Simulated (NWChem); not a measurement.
# GeH3F (fluorogermane) at 4 levels

Wanted: a comparison of 4 runs (BHLYP/aug-cc-pVDZ, CAM-B3LYP/aug-cc-pVDZ, B3LYP/aug-cc-pVDZ, M06-2X/aug-cc-pVDZ) of GeH3F (fluorogermane). 

The results are computed with NWChem 7.3.0.

**Experimental background.**

Vibrational spectroscopy of the gas gives all six fundamentals of this C₃ᵥ molecule, here as compiled values. The Ge–H stretches lie at 2120.6 cm⁻¹ (ν₁, a₁) and 2131.8 cm⁻¹ (ν₄, e) [1]. The GeH₃ deformations follow at 859.0 cm⁻¹ (ν₂, a₁) and 874.2 cm⁻¹ (ν₅, e), the Ge–F stretch at 689.1 cm⁻¹ (ν₃, a₁) and the GeH₃ rock at 642.5 cm⁻¹ (ν₆, e) [1]. These are observed fundamentals, so they include anharmonicity. It matters most for the Ge–H stretches, where harmonic wavenumbers lie higher by very roughly 70 cm⁻¹.

Microwave and infrared spectroscopy together give a Ge–F bond length of 1.732 Å in the gas, also a compiled value [2]. Zero-point motion generally makes a bond length derived from rotational constants slightly longer than the equilibrium one, here by perhaps a few thousandths of an ångström.

Photoelectron spectroscopy of the gas gives a compiled vertical ionisation energy of 12.3 eV for the 2e orbital [3]. The label counts valence orbitals only, since an all-electron numbering would also include e orbitals of the germanium core. The matching calculated quantity is the energy difference between cation and neutral molecule, both at the neutral geometry; an adiabatic value would also include the relaxation of the cation.

Sources

[1] a printed reference work, on vibrational frequencies of small polyatomic molecules
[2] a printed reference work, on gas-phase molecular structures, bond lengths and angles
[3] a printed reference work, on photoelectron ionization energies of small inorganic molecules

This is context; the session makes no direct comparison.

### 1 The structure to begin with

GeH3F: 5 atoms, total charge 0, spin state singlet. SMILES: `[F][GeH3]`. Geometry: relaxed at PBE0-D4/def2-TZVP.

Bond lengths: F1–Ge2 1.742 Å, Ge2–H3 1.533 Å, Ge2–H4 1.533 Å, Ge2–H5 1.533 Å. Angles: F1–Ge2–H3 106.2°, F1–Ge2–H4 106.2°, F1–Ge2–H5 106.3°, H3–Ge2–H4 112.5°, H3–Ge2–H5 112.5°, H4–Ge2–H5 112.5°.

### 2 Energy and forces at BHLYP/aug-cc-pVDZ (run 1)

Input file run.py:

```python
from ase import Atoms
from ase.calculators.nwchem import NWChem

mol = Atoms(['F', 'Ge', 'H', 'H', 'H'], positions=[
    [-1.046500, 0.474300, 1.162200],
    [0.068200, -0.041600, -0.072800],
    [1.331000, -0.512000, 0.658600],
    [-0.627800, -1.178000, -0.831200],
    [0.325100, 1.183600, -0.958100],
])

calc = NWChem(
    label='job',
    theory='dft',
    memory='2200 mb',
    basis='aug-cc-pVDZ',
    basispar='spherical bse',
    dft={'xc': 'bhlyp', 'mult': '1', 'grid': 'xfine', 'convergence': 'energy 1e-08', 'iterations': '100', 'mulliken': None, 'print': 'low'},
)
mol.calc = calc

forces = mol.get_forces()
print("Total energy (eV):", round(mol.get_potential_energy(), 6))
print("forces (eV/A):")
for s, f in zip(mol.symbols, forces):
    print(f"{s:2s} {f[0]:10.5f} {f[1]:10.5f} {f[2]:10.5f}")
```

Command:

```bash
$ export ASE_NWCHEM_COMMAND="nwchem PREFIX.nwi > PREFIX.nwo"
$ python run.py
```

The program printed:

```text
Total energy (eV): -59282.533572
forces (eV/A):
F    -0.17818    0.08294    0.19715
Ge    0.26374   -0.12377   -0.29182
H    -0.09868    0.03795   -0.04222
H     0.04078    0.08593    0.06381
H    -0.02761   -0.08305    0.07307
```

The calculator wrote job.nwi:

```
title "job"

permanent_dir job

scratch_dir job

start job

geometry units angstrom nocenter noautosym noautoz
  F  -1.0465000000000000e+00 4.7430000000000000e-01 1.1621999999999999e+00
  Ge 6.8199999999999997e-02 -4.1599999999999998e-02 -7.2800000000000004e-02
  H  1.3310000000000000e+00 -5.1200000000000001e-01 6.5859999999999996e-01
  H  -6.2780000000000002e-01 -1.1779999999999999e+00 -8.3120000000000005e-01
  H  3.2510000000000000e-01 1.1836000000000000e+00 -9.5809999999999995e-01
end

memory 2200 mb

basis spherical bse noprint
   * library aug-cc-pVDZ
end

dft
  xc bhlyp
  mult 1
  grid xfine
  convergence energy 1e-08
  iterations 100
  mulliken
  print low
end

task dft gradient
```

job.nwo:

```text
Northwest Computational Chemistry Package (NWChem) 7.3.0
             --------------------------------------------------------

           Job information
           ---------------

    nwchem branch   = 7.3.0
    use scalapack   = T
    input           = job.nwi
    prefix          = job.
    data base       = job/job.db
    status          = startup
    nproc           =        1

           Memory information
           ------------------

    heap     =     72089596 doubles =      550.0 Mbytes
    stack    =     72089601 doubles =      550.0 Mbytes
    global   =    144179200 doubles =     1100.0 Mbytes (distinct from heap & stack)
    total    =    288358397 doubles =     2200.0 Mbytes
    verify   = yes
    hardfail = no

           Directory information
           ---------------------

  0 permanent = job
  0 scratch   = job

                                NWChem Input Module
                                -------------------

                                        job
                                        ---

[... 25 lines left out ...]
            Nuclear Dipole moment (a.u.)
[... 68 lines left out ...]
   convergence    iter        energy       DeltaE   RMS-Dens  Diis-err    time
[... 7 lines left out ...]
         Total DFT energy =    -2178.592943370257
      One electron energy =    -3287.662773752017
           Coulomb energy =     1072.970511404212
    Exchange-Corr. energy =      -90.599720135735
 Nuclear repulsion energy =      126.699039113282
[... 17 lines left out ...]
     -------------------------------------------
      Total Density - Lowdin Population Analysis
     -------------------------------------------

    Atom       Charge   Shell Charges
 -----------   ------   -------------------------------------------------------
    1 F    9     9.43   1.92  0.92  0.80  0.14  3.20  2.07  0.33  0.00  0.05
    2 Ge  32    31.16   2.00  1.98  1.70  0.63  0.26  0.08  6.00  5.85  1.26  0.74  0.06  9.78  0.56  0.24
    3 H    1     1.14   0.58  0.33  0.05  0.03  0.15
    4 H    1     1.14   0.58  0.33  0.05  0.03  0.15
    5 H    1     1.14   0.58  0.33  0.05  0.03  0.15

                         DFT ENERGY GRADIENTS

    atom               coordinates                        gradient
                 x          y          z           x          y          z
   1 F      -1.977598   0.896297   2.196240    0.003465  -0.001613  -0.003834
   2 Ge      0.128879  -0.078613  -0.137572   -0.005129   0.002407   0.005675
   3 H       2.515225  -0.967540   1.244574    0.001919  -0.000738   0.000821
   4 H      -1.186370  -2.226097  -1.570740   -0.000793  -0.001671  -0.001241
   5 H       0.614350   2.236680  -1.810546    0.000537   0.001615  -0.001421

 Task  times  cpu:       56.5s     wall:       56.5s
 Total times  cpu:       56.5s     wall:       56.5s
```

It took 58 s on 1 thread of Intel Xeon 6975P-C (Granite Rapids), shared host; peak memory 0.13 GiB.

### 3 Energy and forces at CAM-B3LYP/aug-cc-pVDZ (run 2)

Input file m1.xyz:

```xyz
5
FGeH3 gradient
F     -1.046500     0.474300     1.162200
Ge     0.068200    -0.041600    -0.072800
H      1.331000    -0.512000     0.658600
H     -0.627800    -1.178000    -0.831200
H      0.325100     1.183600    -0.958100
```

Input file run.py:

```python
from ase.io import read
from ase.calculators.nwchem import NWChem

system = read('m1.xyz')

calc = NWChem(
    label='m1',
    theory='dft',
    memory='2200 mb',
    basis='aug-cc-pVDZ',
    basispar='spherical bse',
    dft={'xc': 'xcamb88 1.00 lyp 0.81 vwn_5 0.19 hfexch 1.00', 'cam': '0.33 cam_alpha 0.19 cam_beta 0.46', 'mult': '1', 'grid': 'xfine', 'convergence': 'energy 1e-08', 'direct': None, 'iterations': '100', 'mulliken': None, 'print': 'low'},
)
system.calc = calc

forces = system.get_forces()
print(f"energy = {system.get_potential_energy():.6f} eV")
print("forces (eV/A):")
for s, f in zip(system.symbols, forces):
    print(f"{s:2s} {f[0]:10.5f} {f[1]:10.5f} {f[2]:10.5f}")
```

Command:

```bash
$ export ASE_NWCHEM_COMMAND="nwchem PREFIX.nwi > PREFIX.nwo"
$ python run.py
```

The program printed:

```text
energy = -59286.718453 eV
forces (eV/A):
F    -0.38855    0.18029    0.43020
Ge    0.42901   -0.20019   -0.47504
H    -0.02823    0.01172   -0.00072
H     0.00134    0.02232    0.02170
H    -0.01358   -0.01414    0.02386
```

The calculator wrote m1.nwi:

```
title "m1"

permanent_dir m1

scratch_dir m1

start m1

geometry units angstrom nocenter noautosym noautoz
  F  -1.0465000000000000e+00 4.7430000000000000e-01 1.1621999999999999e+00
  Ge 6.8199999999999997e-02 -4.1599999999999998e-02 -7.2800000000000004e-02
  H  1.3310000000000000e+00 -5.1200000000000001e-01 6.5859999999999996e-01
  H  -6.2780000000000002e-01 -1.1779999999999999e+00 -8.3120000000000005e-01
  H  3.2510000000000000e-01 1.1836000000000000e+00 -9.5809999999999995e-01
end

memory 2200 mb

basis spherical bse noprint
   * library aug-cc-pVDZ
end

dft
  xc xcamb88 1.00 lyp 0.81 vwn_5 0.19 hfexch 1.00
  cam 0.33 cam_alpha 0.19 cam_beta 0.46
  mult 1
  grid xfine
  convergence energy 1e-08
  direct
  iterations 100
  mulliken
  print low
end

task dft gradient
```

m1.nwo:

```text
Northwest Computational Chemistry Package (NWChem) 7.3.0
             --------------------------------------------------------

           Job information
           ---------------

    nwchem branch   = 7.3.0
    use scalapack   = T
    input           = m1.nwi
    prefix          = m1.
    data base       = m1/m1.db
    status          = startup
    nproc           =        1

           Memory information
           ------------------

    heap     =     72089596 doubles =      550.0 Mbytes
    stack    =     72089601 doubles =      550.0 Mbytes
    global   =    144179200 doubles =     1100.0 Mbytes (distinct from heap & stack)
    total    =    288358397 doubles =     2200.0 Mbytes
    verify   = yes
    hardfail = no

           Directory information
           ---------------------

  0 permanent = m1
  0 scratch   = m1

                                NWChem Input Module
                                -------------------

                                        m1
                                        --

[... 25 lines left out ...]
            Nuclear Dipole moment (a.u.)
[... 69 lines left out ...]
   convergence    iter        energy       DeltaE   RMS-Dens  Diis-err    time
[... 7 lines left out ...]
         Total DFT energy =    -2178.746734921048
      One electron energy =    -3287.009426423291
           Coulomb energy =     1072.247335375186
    Exchange-Corr. energy =      -90.683682986226
 Nuclear repulsion energy =      126.699039113282
[... 17 lines left out ...]
     -------------------------------------------
      Total Density - Lowdin Population Analysis
     -------------------------------------------

    Atom       Charge   Shell Charges
 -----------   ------   -------------------------------------------------------
    1 F    9     9.40   1.92  0.91  0.80  0.15  3.19  2.03  0.35  0.00  0.06
    2 Ge  32    31.21   2.00  1.98  1.70  0.65  0.26  0.08  6.00  5.85  1.29  0.75  0.06  9.76  0.57  0.25
    3 H    1     1.13   0.57  0.33  0.05  0.03  0.15
    4 H    1     1.13   0.57  0.33  0.05  0.03  0.15
    5 H    1     1.13   0.57  0.33  0.05  0.03  0.15
  int_init: cando_txs set to always be  F
  intd_init: cando_txs set to always be  F
  int_init: cando_txs set to always be  F
  intd_init: cando_txs set to always be  F

                         DFT ENERGY GRADIENTS

    atom               coordinates                        gradient
                 x          y          z           x          y          z
   1 F      -1.977598   0.896297   2.196240    0.007556  -0.003506  -0.008366
   2 Ge      0.128879  -0.078613  -0.137572   -0.008343   0.003893   0.009238
   3 H       2.515225  -0.967540   1.244574    0.000549  -0.000228   0.000014
   4 H      -1.186370  -2.226097  -1.570740   -0.000026  -0.000434  -0.000422
   5 H       0.614350   2.236680  -1.810546    0.000264   0.000275  -0.000464

 Task  times  cpu:       86.8s     wall:       86.8s
 Total times  cpu:       86.9s     wall:       86.9s
```

Run time: 88 s. Hardware: 1 thread of Intel Xeon 6975P-C (Granite Rapids), shared host; peak memory 0.17 GiB.

Run 3 isn't shown in full; the table further down has it.

### 4 Energy and forces at M06-2X/aug-cc-pVDZ (run 4)

Input file fgeh3.nw:

```
START fgeh3
TITLE "FGeH3 gradient"
memory total 2200 mb

GEOMETRY units bohr noautosym nocenter noautoz
  F  -1.97759839  0.89629710  2.19623970
  Ge  0.12887932 -0.07861261 -0.13757206
  H   2.51522547 -0.96753978  1.24457363
  H  -1.18637006 -2.22609737 -1.57074035
  H   0.61434996  2.23667984 -1.81054660
END

BASIS spherical bse
  * library aug-cc-pVDZ
END

DFT
  xc m06-2x
  mult 1
  grid xfine
  convergence energy 1e-08
  maxiter 100
  mulliken
END

TASK dft gradient
```

Command:

```bash
$ nwchem fgeh3.nw > fgeh3.out
```

The program printed:

```text
[...]
          Wavefunction type:  closed shell.
          No. of atoms     :     5
          No. of electrons :    44
[...]
          Charge           :     0
          Spin multiplicity:     1
[...]
          AO basis - number of functions:    86
[...]
              XC Information
              --------------
                       M06-2X Method XC Functional
                     Hartree-Fock (Exact) Exchange  0.540
                        M06-2X Exchange Functional  1.000
                      M06-2X Correlation Potential  1.000
[...]
 d= 0,ls=0.0,diis     1  -2178.5690287694 -2.31D+03  9.64D-03  4.52D-01     7.3
[...]
 d= 0,ls=0.0,diis     8  -2178.6191343790 -9.51D-10  3.29D-07  8.18D-11    40.9
         Total DFT energy =    -2178.619134379040
      One electron energy =    -3287.580531977695
           Coulomb energy =     1072.899705863761
    Exchange-Corr. energy =      -90.637338354862
 Nuclear repulsion energy =      126.699030089756
[...]
      Total Density - Mulliken Population Analysis
     ---------------------------------------------
    Atom       Charge   Shell Charges
 -----------   ------   -------------------------------------------------------
    1 F    9     9.66   2.00  0.88  1.04  0.13  3.31  2.14  0.14  0.00  0.01
    2 Ge  32    31.47   2.00  2.00  2.03  0.78  0.43 -0.02  6.00  6.01  1.30  0.73  0.00  9.95  0.22  0.04
    3 H    1     0.96   0.72  0.21  0.00  0.01  0.00
    4 H    1     0.96   0.72  0.21  0.00  0.01  0.00
    5 H    1     0.96   0.72  0.21  0.00  0.01  0.00
[...]
  wavefunction    = closed shell
                         DFT ENERGY GRADIENTS
    atom               coordinates                        gradient
                 x          y          z           x          y          z
   1 F      -1.977598   0.896297   2.196240    0.007140  -0.003314  -0.007905
   2 Ge      0.128879  -0.078613  -0.137572   -0.005484   0.002569   0.006071
   3 H       2.515225  -0.967540   1.244574   -0.001999   0.000751  -0.000899
   4 H      -1.186370  -2.226097  -1.570740    0.000862   0.001713   0.001277
   5 H       0.614350   2.236680  -1.810547   -0.000519  -0.001719   0.001458
[...]
```

It took 65 s on 1 thread of Intel Xeon 6975P-C (Granite Rapids), shared host; peak memory 0.13 GiB.

### 5 All runs side by side

```
run                  level   energy (Eh)  largest force (eV/Å)  wall time
  1      BHLYP/aug-cc-pVDZ  -2178.592943                 0.412       58 s
  2  CAM-B3LYP/aug-cc-pVDZ  -2178.746735                 0.671       88 s
  3      B3LYP/aug-cc-pVDZ  -2178.699660                 0.915       57 s
  4     M06-2X/aug-cc-pVDZ  -2178.619134                 0.574       65 s
```

### 6 Summary of results

```
                       quantity           value
            run 4: total energy  -2178.61913 Eh
           run 4: dipole moment          2.22 D
             run 4: HOMO energy       -11.04 eV
             run 4: LUMO energy        -0.09 eV
           run 4: HOMO–LUMO gap        10.95 eV
run 4: largest force on an atom      0.574 eV/Å
```

Totals of different functionals can't be ranked against each other. All runs together took 4.5 min, the longest 88 s.
